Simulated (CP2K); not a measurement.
**HF/STO-3G run of Cl2 (chlorine)**

Aim: the vertical electron affinity of Cl2 (chlorine) at HF/STO-3G, from 2 runs. 

The calculation is run with CP2K 2026.2.

2 further runs of the same task are left out: 2 that didn't finish.

**What is known from experiment.**

Molecular chlorine, $\mathrm{Cl_2}$: measured properties

Chlorine is a diatomic gas under ordinary conditions. The values below are compiled ones from reference works and describe the gaseous molecule.

Spectroscopy gives an equilibrium bond length of $0.1989\ \mathrm{nm}$ [7]. Another compilation has $1.99\ \text{Å}$ [2], and an old value from band spectra is $1.98\ \text{Å}$ [8]. The harmonic constant of the stretching vibration is listed as $559.7\ \mathrm{cm^{-1}}$ [2]. An older spectroscopic value of $564.9\ \mathrm{cm^{-1}}$ [7] is doubtful, since it lies above the usual harmonic constant of about $560\ \mathrm{cm^{-1}}$, and the observed fundamental is lower still.

The spectroscopic dissociation energy $D_0$ is $2.481\ \mathrm{eV}$ [7]. The bond dissociation energy at $298\ \mathrm{K}$, from thermochemical data, is $58.2\ \mathrm{kcal/mol}$ [5], or about $2.5\ \mathrm{eV}$; the same figure is also tabulated simply as the bond energy [6]. The value at $298\ \mathrm{K}$ is expected to exceed $D_0$ by about $0.04\ \mathrm{eV}$, because it includes the thermal enthalpy of the atoms and the molecule. A static calculation without spin-orbit coupling should give a well deeper than $D_0$ by roughly $0.1\ \mathrm{eV}$, about one third of it from zero-point energy and the rest from the spin-orbit lowering of the two free atoms.

The first ionization energy is given as $11.48 \pm 0.01\ \mathrm{eV}$ [1] and as $11.50\ \mathrm{eV}$ [2]. For the electron affinity there are two older values, $2.44\ \mathrm{eV}$ [13] and $2.5\ \mathrm{eV}$ [12]. Both are close to the accepted adiabatic affinity of about $2.4\ \mathrm{eV}$; the vertical affinity is much smaller, as the bond lengthens considerably in the anion.

The mean polarizability volume is $4.50\ \text{Å}^3$ from molar refraction [11]. Other compiled values are $4.6 \times 10^{-30}\ \mathrm{m^3}$ [10] and an older $46.1 \times 10^{-25}\ \mathrm{cm^3}$ [9], which agree with each other at about $4.6\ \text{Å}^3$.

The molar heat capacity of the gas at constant pressure is $34.13\ \mathrm{J\,K^{-1}\,mol^{-1}}$ at $288.15\ \mathrm{K}$ and $1\ \mathrm{atm}$ [4]. At constant volume it is $6.01\ \mathrm{cal\,K^{-1}\,mol^{-1}}$ at room temperature [3], slightly below the usual value of roughly $6.1$ in the same unit.

Sources

[1] a printed reference work, on ionization potentials of molecular species
[2] a printed reference work, on atomic polarizabilities and spectroscopic constants of diatomic molecules
[3] a printed reference work, on kinetic theory and specific heats of gases
[4] a printed reference work, on heat capacities of gases and energy equipartition
[5] a printed reference work, on bond dissociation energies of gaseous molecules
[6] a printed reference work, on lone pairs, electronegativity and diatomic bond energies
[7] a printed reference work, on molecular spectroscopy data for small molecules
[8] a printed reference work, on interatomic potentials and constants of diatomic molecules
[9] a printed reference work, on high-pressure gas chromatography with supercritical mobile phases
[10] a printed reference work, on induced dipole interactions and molecular polarizabilities
[11] a printed reference work, on dipole moments and polarizabilities of small molecules
[12] a printed reference work, on ionization and excitation processes in gas plasmas
[13] a printed reference work, on molecular dipole moments, polarizabilities and electron affinities

The runs below aren't set against these values.

## Step 1: The system as given

Cl2 has 2 atoms, charge 0, and is taken as a singlet. SMILES: `ClCl`. The shape is that of a PBE0-D4/def2-TZVP optimisation.

Bond lengths: Cl1–Cl2 1.982 Å.

## Step 2: A single-point energy at HF/STO-3G

qs.inp reads:

```
&GLOBAL
    PROJECT_NAME qs
    RUN_TYPE ENERGY
    PRINT_LEVEL MEDIUM
&END GLOBAL

&FORCE_EVAL
    METHOD QUICKSTEP
    &DFT
        BASIS_SET_FILE_NAME ./sto_3g.basis
        POTENTIAL_FILE_NAME POTENTIAL
        &QS
            METHOD GAPW
            EPS_DEFAULT 1.0E-10
        &END QS
        &MGRID
            CUTOFF 280
            REL_CUTOFF 50
            NGRIDS 4
        &END MGRID
        &POISSON
            PERIODIC NONE
            POISSON_SOLVER WAVELET
        &END POISSON
        &SCF
            SCF_GUESS ATOMIC
            EPS_SCF 1.0E-07
            MAX_SCF 150
            ADDED_MOS 5
            &DIAGONALIZATION
                ALGORITHM STANDARD
            &END DIAGONALIZATION
            &MIXING
                METHOD DIRECT_P_MIXING
                ALPHA 0.4
            &END MIXING
        &END SCF
        &XC
            &XC_FUNCTIONAL NONE
            &END XC_FUNCTIONAL
            &HF
                FRACTION 1
                &SCREENING
                    EPS_SCHWARZ 1.0E-10
                &END SCREENING
                &MEMORY
                    MAX_MEMORY 1050
                &END MEMORY
            &END HF
        &END XC
        &PRINT
            &MOMENTS
                PERIODIC F
                REFERENCE COM
                MAX_MOMENT 1
            &END MOMENTS
            &MO ON
                ENERGIES T
                OCCUPATION_NUMBERS T
                NDIGITS 6
                &EACH
                    QS_SCF 0
                &END EACH
                ADD_LAST NUMERIC
            &END MO
            &LOWDIN ON
            &END LOWDIN
            &HIRSHFELD OFF
            &END HIRSHFELD
            &MO_MOLDEN ON
                NDIGITS 8
            &END MO_MOLDEN
        &END PRINT
    &END DFT
    &SUBSYS
        &CELL
            ABC 11.7 11.7 11.7
            PERIODIC NONE
        &END CELL
        &COORD
            SCALED T
            Cl   0.57228120   0.47593162   0.53705983
            Cl   0.42771880   0.52406838   0.46294017
        &END COORD
        &KIND Cl
            BASIS_SET STO-3G
            POTENTIAL ALL
            LEBEDEV_GRID 194
            RADIAL_GRID 100
        &END KIND
    &END SUBSYS
&END FORCE_EVAL
```

Command:

```
OMP_NUM_THREADS=1 cp2k.psmp -i qs.inp > qs.out 2>&1
```

Output:

```text
CP2K| version string:                                       CP2K version 2026.2
[...]
 GLOBAL| Method name                                                        CP2K
[...]
 GLOBAL| Run type                                                         ENERGY
[...]
 *** WARNING in qs_environment.F:2210 :: More added MOs requested than     ***
 *** available. The full set of unoccupied MOs will be used. Use           ***
 *** 'ADDED_MOS -1' to always use all available MOs and to get rid of this ***
[...]
 DFT| Spin restricted Kohn-Sham (RKS) calculation                            RKS
 DFT| Multiplicity                                                             1
[...]
 DFT| Charge                                                                   0
[...]
 QS| Method:                                                                GAPW
[...]
 QS| Density cutoff [a.u.]:                                                140.0
[...]
 QS| Relative density cutoff [a.u.]:                                        25.0
[...]
                             - Atoms:                                          2
[...]
                             - Spherical basis functions:                     18
[...]
 Number of electrons:                                                         34
[...]
     1 P_Mix/Diag. 0.40E+00    0.9     0.64948618      -909.0950540037 -9.09E+02
[...]
    11 DIIS/Diag.  0.19E-08    0.5     1.5883E-10      -909.1114574932 -3.18E-12
  *** SCF run converged in    11 steps ***
[...]
  Overlap energy of the core charge distribution:               0.00000000802688
  Self energy of the core charge distribution:               -397.68485279341849
  Core Hamiltonian energy:                                   -519.68638908935691
  Hartree energy:                                              66.16644783675696
  Exchange-correlation energy:                                  0.00000000000000
  Hartree-Fock Exchange energy:                               -55.10361774738500
[...]
                     Mulliken Population Analysis
 #  Atom  Element  Kind  Atomic population                           Net charge
       1     Cl       1         17.000000                             -0.000000
       2     Cl       1         17.000000                              0.000000
 # Total charge                             34.000000                  0.000000
[...]
  Dipole moment [Debye]
    X= -0.8664829E-10 Y=  0.2573126E-10 Z= -0.5371553E-10  Total=      0.0000000
 ENERGY| Total FORCE_EVAL ( QS ) energy [hartree]           -909.111457493219177
[...]
```

It took 6.6 s on 1 thread of Arm Neoverse V2, shared host; peak memory 0.69 GiB.

## Step 3: The doublet anion, same level

molecule.inp reads:

```
&GLOBAL
   PROJECT molecule
   RUN_TYPE ENERGY
   PRINT_LEVEL MEDIUM
&END GLOBAL

&FORCE_EVAL
   METHOD Quickstep
   &DFT
      BASIS_SET_FILE_NAME ./sto_3g.basis
      POTENTIAL_FILE_NAME POTENTIAL
      CHARGE -1
      MULTIPLICITY 2
      SPIN_POLARIZED T
      &QS
         METHOD GAPW
         EPS_DEFAULT 1.0E-10
      &END QS
      &MGRID
         CUTOFF 280
         REL_CUTOFF 50
         NGRIDS 4
      &END MGRID
      ! isolated system
      &POISSON
         PERIODIC NONE
         POISSON_SOLVER WAVELET
      &END POISSON
      ! self-consistent field
      &SCF
         SCF_GUESS ATOMIC
         EPS_SCF 1.0E-07
         MAX_SCF 80
         ADDED_MOS 10
         &DIAGONALIZATION
            ALGORITHM STANDARD
         &END DIAGONALIZATION
         &MIXING
            METHOD DIRECT_P_MIXING
            ALPHA 0.4
         &END MIXING
      &END SCF
      ! functional
      &XC
         &XC_FUNCTIONAL NONE
         &END XC_FUNCTIONAL
         &HF
            FRACTION 1
            &SCREENING
               EPS_SCHWARZ 1.0E-10
            &END SCREENING
            &MEMORY
               MAX_MEMORY 1050
            &END MEMORY
         &END HF
      &END XC
      &PRINT
         &MOMENTS
            PERIODIC F
            REFERENCE COM
            MAX_MOMENT 1
         &END MOMENTS
         &MO ON
            ENERGIES T
            OCCUPATION_NUMBERS T
            NDIGITS 6
            &EACH
               QS_SCF 0
            &END EACH
            ADD_LAST NUMERIC
         &END MO
         &LOWDIN ON
         &END LOWDIN
         &HIRSHFELD OFF
         &END HIRSHFELD
      &END PRINT
   &END DFT
   ! structure
   &SUBSYS
      &CELL
         ABC 11.7 11.7 11.7
         PERIODIC NONE
      &END CELL
      &COORD
         Cl     0.845690    -0.281600     0.433600
         Cl    -0.845690     0.281600    -0.433600
      &END COORD
      &TOPOLOGY
         &CENTER_COORDINATES
         &END CENTER_COORDINATES
      &END TOPOLOGY
      &KIND Cl
         BASIS_SET STO-3G
         POTENTIAL ALL
         LEBEDEV_GRID 194
         RADIAL_GRID 100
      &END KIND
   &END SUBSYS
&END FORCE_EVAL
```

Command:

```
OMP_NUM_THREADS=1 cp2k.psmp -i molecule.inp > molecule.out 2>&1
```

Output, shortened:

```text
CP2K| version string:                                       CP2K version 2026.2
[...]
 GLOBAL| Method name                                                        CP2K
[...]
 GLOBAL| Run type                                                         ENERGY
[...]
 DFT| Spin unrestricted (spin-polarized) Kohn-Sham calculation               UKS
 DFT| Multiplicity                                                             2
[...]
 DFT| Charge                                                                  -1
[...]
 QS| Method:                                                                GAPW
[...]
 QS| Density cutoff [a.u.]:                                                140.0
[...]
 QS| Relative density cutoff [a.u.]:                                        25.0
[...]
                             - Atoms:                                          2
[...]
                             - Spherical basis functions:                     18
[...]
 Number of electrons:                                                         18
[...]
     1 P_Mix/Diag. 0.40E+00    0.9     0.31783784      -925.2274717997 -9.25E+02
[...]
    10 DIIS/Diag.  0.13E-07    0.6     0.00000002      -908.9773735233 -1.24E-10
  *** SCF run converged in    10 steps ***
[...]
  Overlap energy of the core charge distribution:               0.00000000802690
  Self energy of the core charge distribution:               -397.68485279341849
  Core Hamiltonian energy:                                   -518.23615830940707
  Hartree energy:                                              64.92801884709380
  Exchange-correlation energy:                                  0.00000000000000
  Hartree-Fock Exchange energy:                               -55.76517596528587
[...]
  Ideal and single determinant S**2 :                    0.750000       0.750000
[...]
                     Mulliken Population Analysis
 #  Atom  Element  Kind  Atomic population (alpha,beta) Net charge  Spin moment
       1     Cl       1         9.000000     8.500000    -0.500000     0.500000
       2     Cl       1         9.000000     8.500000    -0.500000     0.500000
 # Total charge and spin       18.000000    17.000000    -1.000000     1.000000
[...]
  Dipole moment [Debye]
    X=  0.2276487E-10 Y=  0.2618954E-10 Z= -0.2866153E-10  Total=      0.0000000
 ENERGY| Total FORCE_EVAL ( QS ) energy [hartree]           -908.977373523292499
[...]
```

It took 7.8 s on 1 thread of Arm Neoverse V2, shared host; peak memory 0.72 GiB.

## Step 4: What came out

At HF/STO-3G:

| quantity | value |
| --- | --- |
| singlet Cl2: total energy | -909.11146 Eh |
| singlet Cl2: dipole moment | 0.00 D |
| singlet Cl2: HOMO energy | -11.06 eV |
| singlet Cl2: LUMO energy | 3.69 eV |
| singlet Cl2: HOMO–LUMO gap | 14.75 eV |
| doublet anion: total energy | -908.97737 Eh |
| doublet anion: HOMO energy (highest over α and β) | 3.61 eV |
| doublet anion: LUMO energy (lowest over α and β) | 16.21 eV |
| doublet anion: ⟨S²⟩ | 0.750 |
| vertical electron affinity (to the doublet anion) | -3.649 eV |

The anion lies 3.65 eV (352 kJ/mol) above the neutral: the electron isn't bound at this level, and such a value depends on the basis. Without diffuse functions anions come out too high. Hartree–Fock misses the correlation that binds many anions. In a minimal basis such a difference can be off by several eV, whatever the method. The HOMO (doublet anion) lies at positive energy, 3.61 eV: the electron is unbound at this level or held by a compact basis; values depend on the basis.
